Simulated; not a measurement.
# AsO radical: the potential curve near its minimum, part 2 of 3

Wanted for AsO radical: the potential curve near its minimum. Spin multiplicity 2.

Gaussian bases.

## Step 19: Bond length 1.7039 Å, PBE-D4/def2-QZVPP

Contents of input.yaml:

```yaml
crystal:
  periodic: [false, false, false]
  atoms:
    - { symbol: O, position_ang: [0.0, 0.0, 0.0] }
    - { symbol: As, position_ang: [0.0, 0.0, 1.7039] }
magnetization:
  spin_polarized: true
  initial_magnetization: 1
basis:
  gaussian: { orbitals: def2-QZVPP.json }
hamiltonian:
  xc: pbe
  dispersion: d4
```

Started as:

```sh
$ dft run input.yaml --threads 2 --pin off --max-ram 5120MiB --backend cpu --events-out ev --progress --plain --runs-dir out
```

The program printed, shortened:

```text
Warning: RAYON_NUM_THREADS=2 ignored (pool sized by the plan → 2); use --threads N
[...]
Functional definition: PBE
[...]
665 factors; their error is unknown
[...]
mean field -62878.35523144 eV, -2310.7369342756 hartree, gradient 1.3e-5 eV, S^2 0.752785; 1 other end points of the search recorded, 0 dependent functions left out
reference -62878.35526083 eV, -2310.7369353557 hartree; 21, 20 occupied and 125, 126 virtual orbitals, 665 factors
Total energy: -62878.37684666 eV, -2310.7377286203 hartree
```

Run time: 4.5 s. Hardware: 2 threads of Intel Xeon at 2.50GHz (Skylake/Cascade Lake), shared host; peak memory 0.22 GiB.

## Step 20: Bond length 1.7605 Å, PBE-D4/def2-QZVPP

input.yaml: that of step 19 with these lines changed.

```diff
@@ -4,3 +4,3 @@
     - { symbol: O, position_ang: [0.0, 0.0, 0.0] }
-    - { symbol: As, position_ang: [0.0, 0.0, 1.7039] }
+    - { symbol: As, position_ang: [0.0, 0.0, 1.7605] }
 magnetization:
```

Started as:

```sh
$ dft run input.yaml --threads 2 --pin off --max-ram 5120MiB --backend cpu --events-out ev --progress --plain --runs-dir out
```

The program printed, shortened:

```text
Warning: RAYON_NUM_THREADS=2 ignored (pool sized by the plan → 2); use --threads N
[...]
[... 1 set-up line as earlier in the session ...]
[...]
665 factors; their error is unknown
[...]
mean field -62878.17677569 eV, -2310.7303761477 hartree, gradient 2.5e-5 eV, S^2 0.753093; 3 other end points of the search recorded, 0 dependent functions left out
reference -62878.17680488 eV, -2310.7303772204 hartree; 21, 20 occupied and 125, 126 virtual orbitals, 665 factors
Total energy: -62878.19832651 eV, -2310.7311681256 hartree
```

It took 4.4 s on 2 threads of Intel Xeon at 2.50GHz (Skylake/Cascade Lake), shared host; peak memory 0.22 GiB.

## Step 21: Bond length 1.8412 Å, PBE-D4/def2-QZVPP

input.yaml: that of step 20 with these lines changed.

```diff
@@ -4,3 +4,3 @@
     - { symbol: O, position_ang: [0.0, 0.0, 0.0] }
-    - { symbol: As, position_ang: [0.0, 0.0, 1.7605] }
+    - { symbol: As, position_ang: [0.0, 0.0, 1.8412] }
 magnetization:
```

Started as:

```sh
$ dft run input.yaml --threads 2 --pin off --max-ram 5120MiB --backend cpu --events-out ev --progress --plain --runs-dir out
```

The program printed, shortened:

```text
Warning: RAYON_NUM_THREADS=2 ignored (pool sized by the plan → 2); use --threads N
[...]
[... 1 set-up line as earlier in the session ...]
[...]
665 factors; their error is unknown
[...]
mean field -62877.80815620 eV, -2310.7168296312 hartree, gradient 1.7e-5 eV, S^2 0.754146; 6 other end points of the search recorded, 0 dependent functions left out
reference -62877.80818526 eV, -2310.7168306990 hartree; 21, 20 occupied and 125, 126 virtual orbitals, 665 factors
Total energy: -62877.82961216 eV, -2310.7176181233 hartree
```

It took 8.5 s on 2 threads of Intel Xeon at 2.50GHz (Skylake/Cascade Lake), shared host; peak memory 0.24 GiB.

## Step 22: Bond length 1.4213 Å, r2SCAN-D4/def2-QZVPP

Contents of input.yaml:

```yaml
crystal:
  periodic: [false, false, false]
  atoms:
    - { symbol: O, position_ang: [0.0, 0.0, 0.0] }
    - { symbol: As, position_ang: [0.0, 0.0, 1.4213] }
magnetization:
  spin_polarized: true
  initial_magnetization: 1
basis:
  gaussian: { orbitals: def2-QZVPP.json }
hamiltonian:
  xc: r2scan
  dispersion: d4
```

Started as:

```sh
$ dft run input.yaml --threads 2 --pin off --max-ram 5120MiB --backend cpu --events-out ev --progress --plain --runs-dir out
```

The program printed, shortened:

```text
Warning: RAYON_NUM_THREADS=2 ignored (pool sized by the plan → 2); use --threads N
[...]
Functional definition: r2SCAN
[...]
665 factors; their error is unknown
[...]
mean field -62886.63226505 eV, -2311.0411096504 hartree, gradient 1.8e-5 eV, S^2 0.755292; 1 other end points of the search recorded, 0 dependent functions left out
reference -62886.63227644 eV, -2311.0411100688 hartree; 21, 20 occupied and 125, 126 virtual orbitals, 665 factors
Total energy: -62886.63665718 eV, -2311.0412710581 hartree
```

Wall time 7.7 s (2 threads of Intel Xeon at 2.50GHz (Skylake/Cascade Lake), shared host); peak memory 0.25 GiB.

## Step 23: Bond length 1.4859 Å, r2SCAN-D4/def2-QZVPP

input.yaml: that of step 22 with these lines changed.

```diff
@@ -4,3 +4,3 @@
     - { symbol: O, position_ang: [0.0, 0.0, 0.0] }
-    - { symbol: As, position_ang: [0.0, 0.0, 1.4213] }
+    - { symbol: As, position_ang: [0.0, 0.0, 1.4859] }
 magnetization:
```

Started as:

```sh
$ dft run input.yaml --threads 2 --pin off --max-ram 5120MiB --backend cpu --events-out ev --progress --plain --runs-dir out
```

The program printed, shortened:

```text
Warning: RAYON_NUM_THREADS=2 ignored (pool sized by the plan → 2); use --threads N
[...]
[... 1 set-up line as earlier in the session ...]
[...]
665 factors; their error is unknown
[...]
mean field -62887.50653783 eV, -2311.0732385823 hartree, gradient 8.0e-6 eV, S^2 0.755396; 1 other end points of the search recorded, 0 dependent functions left out
reference -62887.50654911 eV, -2311.0732389970 hartree; 21, 20 occupied and 125, 126 virtual orbitals, 665 factors
Total energy: -62887.51091734 eV, -2311.0733995262 hartree
```

Run time: 7.2 s. Hardware: 2 threads of Intel Xeon at 2.50GHz (Skylake/Cascade Lake), shared host; peak memory 0.25 GiB.

## Step 24: Bond length 1.5424 Å, r2SCAN-D4/def2-QZVPP

input.yaml: that of step 23 with these lines changed.

```diff
@@ -4,3 +4,3 @@
     - { symbol: O, position_ang: [0.0, 0.0, 0.0] }
-    - { symbol: As, position_ang: [0.0, 0.0, 1.4859] }
+    - { symbol: As, position_ang: [0.0, 0.0, 1.5424] }
 magnetization:
```

Started as:

```sh
$ dft run input.yaml --threads 2 --pin off --max-ram 5120MiB --backend cpu --events-out ev --progress --plain --runs-dir out
```

The program printed, shortened:

```text
Warning: RAYON_NUM_THREADS=2 ignored (pool sized by the plan → 2); use --threads N
[...]
[... 1 set-up line as earlier in the session ...]
[...]
665 factors; their error is unknown
[...]
mean field -62887.91236922 eV, -2311.0881526109 hartree, gradient 5.1e-5 eV, S^2 0.755487; 1 other end points of the search recorded, 0 dependent functions left out
reference -62887.91238043 eV, -2311.0881530226 hartree; 21, 20 occupied and 125, 126 virtual orbitals, 665 factors
Total energy: -62887.91673809 eV, -2311.0883131638 hartree
```

Run time: 6.8 s. Hardware: 2 threads of Intel Xeon at 2.50GHz (Skylake/Cascade Lake), shared host; peak memory 0.25 GiB.

## Step 25: Bond length 1.5828 Å, r2SCAN-D4/def2-QZVPP

input.yaml: that of step 24 with these lines changed.

```diff
@@ -4,3 +4,3 @@
     - { symbol: O, position_ang: [0.0, 0.0, 0.0] }
-    - { symbol: As, position_ang: [0.0, 0.0, 1.5424] }
+    - { symbol: As, position_ang: [0.0, 0.0, 1.5828] }
 magnetization:
```

Started as:

```sh
$ dft run input.yaml --threads 2 --pin off --max-ram 5120MiB --backend cpu --events-out ev --progress --plain --runs-dir out
```

The program printed, shortened:

```text
Warning: RAYON_NUM_THREADS=2 ignored (pool sized by the plan → 2); use --threads N
[...]
[... 1 set-up line as earlier in the session ...]
[...]
665 factors; their error is unknown
[...]
mean field -62888.04918628 eV, -2311.0931805450 hartree, gradient 7.1e-5 eV, S^2 0.755551; 1 other end points of the search recorded, 0 dependent functions left out
reference -62888.04919744 eV, -2311.0931809550 hartree; 21, 20 occupied and 125, 126 virtual orbitals, 665 factors
Total energy: -62888.05354776 eV, -2311.0933408264 hartree
```

Run time: 7.7 s. Hardware: 2 threads of Intel Xeon at 2.50GHz (Skylake/Cascade Lake), shared host; peak memory 0.25 GiB.

## Step 26: Bond length 1.6151 Å, r2SCAN-D4/def2-QZVPP

input.yaml: that of step 25 with these lines changed.

```diff
@@ -4,3 +4,3 @@
     - { symbol: O, position_ang: [0.0, 0.0, 0.0] }
-    - { symbol: As, position_ang: [0.0, 0.0, 1.5828] }
+    - { symbol: As, position_ang: [0.0, 0.0, 1.6151] }
 magnetization:
```

Started as:

```sh
$ dft run input.yaml --threads 2 --pin off --max-ram 5120MiB --backend cpu --events-out ev --progress --plain --runs-dir out
```

The program printed, shortened:

```text
Warning: RAYON_NUM_THREADS=2 ignored (pool sized by the plan → 2); use --threads N
[...]
[... 1 set-up line as earlier in the session ...]
[...]
665 factors; their error is unknown
[...]
mean field -62888.08611777 eV, -2311.0945377524 hartree, gradient 7.3e-5 eV, S^2 0.755602; 1 other end points of the search recorded, 0 dependent functions left out
reference -62888.08612890 eV, -2311.0945381614 hartree; 21, 20 occupied and 125, 126 virtual orbitals, 665 factors
Total energy: -62888.09047347 eV, -2311.0946978213 hartree
```

It took 7.9 s on 2 threads of Intel Xeon at 2.50GHz (Skylake/Cascade Lake), shared host; peak memory 0.25 GiB.

## Step 27: Bond length 1.6555 Å, r2SCAN-D4/def2-QZVPP

input.yaml: that of step 26 with these lines changed.

```diff
@@ -4,3 +4,3 @@
     - { symbol: O, position_ang: [0.0, 0.0, 0.0] }
-    - { symbol: As, position_ang: [0.0, 0.0, 1.6151] }
+    - { symbol: As, position_ang: [0.0, 0.0, 1.6555] }
 magnetization:
```

Started as:

```sh
$ dft run input.yaml --threads 2 --pin off --max-ram 5120MiB --backend cpu --events-out ev --progress --plain --runs-dir out
```

The program printed, shortened:

```text
Warning: RAYON_NUM_THREADS=2 ignored (pool sized by the plan → 2); use --threads N
[...]
[... 1 set-up line as earlier in the session ...]
[...]
665 factors; their error is unknown
[...]
mean field -62888.05893134 eV, -2311.0935386693 hartree, gradient 1.2e-5 eV, S^2 0.755666; 5 other end points of the search recorded, 0 dependent functions left out
reference -62888.05894244 eV, -2311.0935390775 hartree; 21, 20 occupied and 125, 126 virtual orbitals, 665 factors
Total energy: -62888.06327995 eV, -2311.0936984778 hartree
```

Wall time 8.8 s (2 threads of Intel Xeon at 2.50GHz (Skylake/Cascade Lake), shared host); peak memory 0.24 GiB.

## Step 28: Bond length 1.7039 Å, r2SCAN-D4/def2-QZVPP

input.yaml: that of step 27 with these lines changed.

```diff
@@ -4,3 +4,3 @@
     - { symbol: O, position_ang: [0.0, 0.0, 0.0] }
-    - { symbol: As, position_ang: [0.0, 0.0, 1.6555] }
+    - { symbol: As, position_ang: [0.0, 0.0, 1.7039] }
 magnetization:
```

Started as:

```sh
$ dft run input.yaml --threads 2 --pin off --max-ram 5120MiB --backend cpu --events-out ev --progress --plain --runs-dir out
```

The program printed, shortened:

```text
Warning: RAYON_NUM_THREADS=2 ignored (pool sized by the plan → 2); use --threads N
[...]
[... 1 set-up line as earlier in the session ...]
[...]
665 factors; their error is unknown
[...]
mean field -62887.94115527 eV, -2311.0892104786 hartree, gradient 1.2e-5 eV, S^2 0.755748; 3 other end points of the search recorded, 0 dependent functions left out
reference -62887.94116637 eV, -2311.0892108864 hartree; 21, 20 occupied and 125, 126 virtual orbitals, 665 factors
Total energy: -62887.94549560 eV, -2311.0893699827 hartree
```

Run time: 9.7 s. Hardware: 2 threads of Intel Xeon at 2.50GHz (Skylake/Cascade Lake), shared host; peak memory 0.25 GiB.

## Step 29: Bond length 1.7605 Å, r2SCAN-D4/def2-QZVPP

input.yaml: that of step 28 with these lines changed.

```diff
@@ -4,3 +4,3 @@
     - { symbol: O, position_ang: [0.0, 0.0, 0.0] }
-    - { symbol: As, position_ang: [0.0, 0.0, 1.7039] }
+    - { symbol: As, position_ang: [0.0, 0.0, 1.7605] }
 magnetization:
```

Started as:

```sh
$ dft run input.yaml --threads 2 --pin off --max-ram 5120MiB --backend cpu --events-out ev --progress --plain --runs-dir out
```

The program printed, shortened:

```text
Warning: RAYON_NUM_THREADS=2 ignored (pool sized by the plan → 2); use --threads N
[...]
[... 1 set-up line as earlier in the session ...]
[...]
665 factors; their error is unknown
[...]
mean field -62887.71513453 eV, -2311.0809043696 hartree, gradient 3.3e-5 eV, S^2 0.755884; 3 other end points of the search recorded, 0 dependent functions left out
reference -62887.71514563 eV, -2311.0809047774 hartree; 21, 20 occupied and 125, 126 virtual orbitals, 665 factors
Total energy: -62887.71946543 eV, -2311.0810635273 hartree
```

Run time: 12 s. Hardware: 2 threads of Intel Xeon at 2.50GHz (Skylake/Cascade Lake), shared host; peak memory 0.25 GiB.

## Step 30: Bond length 1.8412 Å, r2SCAN-D4/def2-QZVPP

input.yaml: that of step 29 with these lines changed.

```diff
@@ -4,3 +4,3 @@
     - { symbol: O, position_ang: [0.0, 0.0, 0.0] }
-    - { symbol: As, position_ang: [0.0, 0.0, 1.7605] }
+    - { symbol: As, position_ang: [0.0, 0.0, 1.8412] }
 magnetization:
```

Started as:

```sh
$ dft run input.yaml --threads 2 --pin off --max-ram 5120MiB --backend cpu --events-out ev --progress --plain --runs-dir out
```

The program printed, shortened:

```text
Warning: RAYON_NUM_THREADS=2 ignored (pool sized by the plan → 2); use --threads N
[...]
[... 1 set-up line as earlier in the session ...]
[...]
665 factors; their error is unknown
[...]
mean field -62887.28168774 eV, -2311.0649754939 hartree, gradient 2.9e-6 eV, S^2 0.758072; 5 other end points of the search recorded, 0 dependent functions left out
reference -62887.28169884 eV, -2311.0649759020 hartree; 21, 20 occupied and 125, 126 virtual orbitals, 665 factors
Total energy: -62887.28600568 eV, -2311.0651341753 hartree
```


## Step 31: Bond length 1.4213 Å, B3LYP-D4/def2-QZVPP

Contents of input.yaml:

```yaml
crystal:
  periodic: [false, false, false]
  atoms:
    - { symbol: O, position_ang: [0.0, 0.0, 0.0] }
    - { symbol: As, position_ang: [0.0, 0.0, 1.4213] }
magnetization:
  spin_polarized: true
  initial_magnetization: 1
basis:
  gaussian: { orbitals: def2-QZVPP.json }
hamiltonian:
  xc: { name: B3LYP }
  dispersion: d4
```

Started as:

```sh
$ dft run input.yaml --threads 2 --pin off --max-ram 5120MiB --backend cpu --events-out ev --progress --plain --runs-dir out
```

The program printed, shortened:

```text
Warning: RAYON_NUM_THREADS=2 ignored (pool sized by the plan → 2); use --threads N
[...]
Functional definition: B3LYP
[...]
707 factors; their error is unknown
[...]
mean field -62889.04420509 eV, -2311.1297468118 hartree, gradient 2.2e-5 eV, S^2 0.753102; 1 other end points of the search recorded, 0 dependent functions left out
reference -62889.04438485 eV, -2311.1297534180 hartree; 21, 20 occupied and 125, 126 virtual orbitals, 707 factors
Total energy: -62889.08084774 eV, -2311.1310934044 hartree
```

Wall time 6.4 s (2 threads of Intel Xeon at 2.50GHz (Skylake/Cascade Lake), shared host); peak memory 0.28 GiB.

## Step 32: Bond length 1.4859 Å, B3LYP-D4/def2-QZVPP

input.yaml: that of step 31 with these lines changed.

```diff
@@ -4,3 +4,3 @@
     - { symbol: O, position_ang: [0.0, 0.0, 0.0] }
-    - { symbol: As, position_ang: [0.0, 0.0, 1.4213] }
+    - { symbol: As, position_ang: [0.0, 0.0, 1.4859] }
 magnetization:
```

Started as:

```sh
$ dft run input.yaml --threads 2 --pin off --max-ram 5120MiB --backend cpu --events-out ev --progress --plain --runs-dir out
```

The program printed, shortened:

```text
Warning: RAYON_NUM_THREADS=2 ignored (pool sized by the plan → 2); use --threads N
[...]
[... 1 set-up line as earlier in the session ...]
[...]
707 factors; their error is unknown
[...]
mean field -62889.93222261 eV, -2311.1623808537 hartree, gradient 3.9e-5 eV, S^2 0.753238; 1 other end points of the search recorded, 0 dependent functions left out
reference -62889.93240207 eV, -2311.1623874490 hartree; 21, 20 occupied and 125, 126 virtual orbitals, 707 factors
Total energy: -62889.96875053 eV, -2311.1637232301 hartree
```

Wall time 7.6 s (2 threads of Intel Xeon at 2.50GHz (Skylake/Cascade Lake), shared host); peak memory 0.28 GiB.

## Step 33: Bond length 1.5424 Å, B3LYP-D4/def2-QZVPP

input.yaml: that of step 32 with these lines changed.

```diff
@@ -4,3 +4,3 @@
     - { symbol: O, position_ang: [0.0, 0.0, 0.0] }
-    - { symbol: As, position_ang: [0.0, 0.0, 1.4859] }
+    - { symbol: As, position_ang: [0.0, 0.0, 1.5424] }
 magnetization:
```

Started as:

```sh
$ dft run input.yaml --threads 2 --pin off --max-ram 5120MiB --backend cpu --events-out ev --progress --plain --runs-dir out
```

The program printed, shortened:

```text
Warning: RAYON_NUM_THREADS=2 ignored (pool sized by the plan → 2); use --threads N
[...]
[... 1 set-up line as earlier in the session ...]
[...]
707 factors; their error is unknown
[...]
mean field -62890.34844493 eV, -2311.1776767421 hartree, gradient 2.8e-5 eV, S^2 0.753359; 1 other end points of the search recorded, 0 dependent functions left out
reference -62890.34862347 eV, -2311.1776833033 hartree; 21, 20 occupied and 125, 126 virtual orbitals, 707 factors
Total energy: -62890.38487282 eV, -2311.1790154423 hartree
```

Run time: 7.4 s. Hardware: 2 threads of Intel Xeon at 2.50GHz (Skylake/Cascade Lake), shared host; peak memory 0.28 GiB.

## Step 34: Bond length 1.5828 Å, B3LYP-D4/def2-QZVPP

input.yaml: that of step 33 with these lines changed.

```diff
@@ -4,3 +4,3 @@
     - { symbol: O, position_ang: [0.0, 0.0, 0.0] }
-    - { symbol: As, position_ang: [0.0, 0.0, 1.5424] }
+    - { symbol: As, position_ang: [0.0, 0.0, 1.5828] }
 magnetization:
```

Started as:

```sh
$ dft run input.yaml --threads 2 --pin off --max-ram 5120MiB --backend cpu --events-out ev --progress --plain --runs-dir out
```

The program printed, shortened:

```text
Warning: RAYON_NUM_THREADS=2 ignored (pool sized by the plan → 2); use --threads N
[...]
[... 1 set-up line as earlier in the session ...]
[...]
707 factors; their error is unknown
[...]
mean field -62890.49175246 eV, -2311.1829431963 hartree, gradient 3.3e-5 eV, S^2 0.753445; 1 other end points of the search recorded, 0 dependent functions left out
reference -62890.49193029 eV, -2311.1829497317 hartree; 21, 20 occupied and 125, 126 virtual orbitals, 707 factors
Total energy: -62890.52810895 eV, -2311.1842792728 hartree
```

Run time: 7.1 s. Hardware: 2 threads of Intel Xeon at 2.50GHz (Skylake/Cascade Lake), shared host; peak memory 0.28 GiB.

## Step 35: Bond length 1.6151 Å, B3LYP-D4/def2-QZVPP

input.yaml: that of step 34 with these lines changed.

```diff
@@ -4,3 +4,3 @@
     - { symbol: O, position_ang: [0.0, 0.0, 0.0] }
-    - { symbol: As, position_ang: [0.0, 0.0, 1.5828] }
+    - { symbol: As, position_ang: [0.0, 0.0, 1.6151] }
 magnetization:
```

Started as:

```sh
$ dft run input.yaml --threads 2 --pin off --max-ram 5120MiB --backend cpu --events-out ev --progress --plain --runs-dir out
```

The program printed, shortened:

```text
Warning: RAYON_NUM_THREADS=2 ignored (pool sized by the plan → 2); use --threads N
[...]
[... 1 set-up line as earlier in the session ...]
[...]
707 factors; their error is unknown
[...]
mean field -62890.53330302 eV, -2311.1844701514 hartree, gradient 7.8e-5 eV, S^2 0.753514; 1 other end points of the search recorded, 0 dependent functions left out
reference -62890.53348037 eV, -2311.1844766688 hartree; 21, 20 occupied and 125, 126 virtual orbitals, 707 factors
Total energy: -62890.56960240 eV, -2311.1858041292 hartree
```

Run time: 7.2 s. Hardware: 2 threads of Intel Xeon at 2.50GHz (Skylake/Cascade Lake), shared host; peak memory 0.28 GiB.

## Step 36: Bond length 1.6555 Å, B3LYP-D4/def2-QZVPP

input.yaml: that of step 35 with these lines changed.

```diff
@@ -4,3 +4,3 @@
     - { symbol: O, position_ang: [0.0, 0.0, 0.0] }
-    - { symbol: As, position_ang: [0.0, 0.0, 1.6151] }
+    - { symbol: As, position_ang: [0.0, 0.0, 1.6555] }
 magnetization:
```

Started as:

```sh
$ dft run input.yaml --threads 2 --pin off --max-ram 5120MiB --backend cpu --events-out ev --progress --plain --runs-dir out
```

The program printed, shortened:

```text
Warning: RAYON_NUM_THREADS=2 ignored (pool sized by the plan → 2); use --threads N
[...]
[... 1 set-up line as earlier in the session ...]
[...]
707 factors; their error is unknown
[...]
mean field -62890.51122437 eV, -2311.1836587759 hartree, gradient 3.6e-5 eV, S^2 0.753600; 1 other end points of the search recorded, 0 dependent functions left out
reference -62890.51140125 eV, -2311.1836652762 hartree; 21, 20 occupied and 125, 126 virtual orbitals, 707 factors
Total energy: -62890.54745211 eV, -2311.1849901210 hartree
```

Wall time 7.6 s (2 threads of Intel Xeon at 2.50GHz (Skylake/Cascade Lake), shared host); peak memory 0.28 GiB.

## Step 37: Bond length 1.7039 Å, B3LYP-D4/def2-QZVPP

input.yaml: that of step 36 with these lines changed.

```diff
@@ -4,3 +4,3 @@
     - { symbol: O, position_ang: [0.0, 0.0, 0.0] }
-    - { symbol: As, position_ang: [0.0, 0.0, 1.6555] }
+    - { symbol: As, position_ang: [0.0, 0.0, 1.7039] }
 magnetization:
```

Started as:

```sh
$ dft run input.yaml --threads 2 --pin off --max-ram 5120MiB --backend cpu --events-out ev --progress --plain --runs-dir out
```

The program printed, shortened:

```text
Warning: RAYON_NUM_THREADS=2 ignored (pool sized by the plan → 2); use --threads N
[...]
[... 1 set-up line as earlier in the session ...]
[...]
707 factors; their error is unknown
[...]
mean field -62890.39858554 eV, -2311.1795193754 hartree, gradient 6.0e-5 eV, S^2 0.753707; 3 other end points of the search recorded, 0 dependent functions left out
reference -62890.39876212 eV, -2311.1795258645 hartree; 21, 20 occupied and 125, 126 virtual orbitals, 707 factors
Total energy: -62890.43472682 eV, -2311.1808475428 hartree
```

It took 9.1 s on 2 threads of Intel Xeon at 2.50GHz (Skylake/Cascade Lake), shared host; peak memory 0.28 GiB.

## Step 38: Bond length 1.7605 Å, B3LYP-D4/def2-QZVPP

input.yaml: that of step 37 with these lines changed.

```diff
@@ -4,3 +4,3 @@
     - { symbol: O, position_ang: [0.0, 0.0, 0.0] }
-    - { symbol: As, position_ang: [0.0, 0.0, 1.7039] }
+    - { symbol: As, position_ang: [0.0, 0.0, 1.7605] }
 magnetization:
```

Started as:

```sh
$ dft run input.yaml --threads 2 --pin off --max-ram 5120MiB --backend cpu --events-out ev --progress --plain --runs-dir out
```

The program printed, shortened:

```text
Warning: RAYON_NUM_THREADS=2 ignored (pool sized by the plan → 2); use --threads N
[...]
[... 1 set-up line as earlier in the session ...]
[...]
707 factors; their error is unknown
[...]
mean field -62890.17730290 eV, -2311.1713873882 hartree, gradient 1.8e-5 eV, S^2 0.753865; 3 other end points of the search recorded, 0 dependent functions left out
reference -62890.17747948 eV, -2311.1713938776 hartree; 21, 20 occupied and 125, 126 virtual orbitals, 707 factors
Total energy: -62890.21334159 eV, -2311.1727117856 hartree
```

It took 9.3 s on 2 threads of Intel Xeon at 2.50GHz (Skylake/Cascade Lake), shared host; peak memory 0.28 GiB.

(Continued in part 3 of 3.)
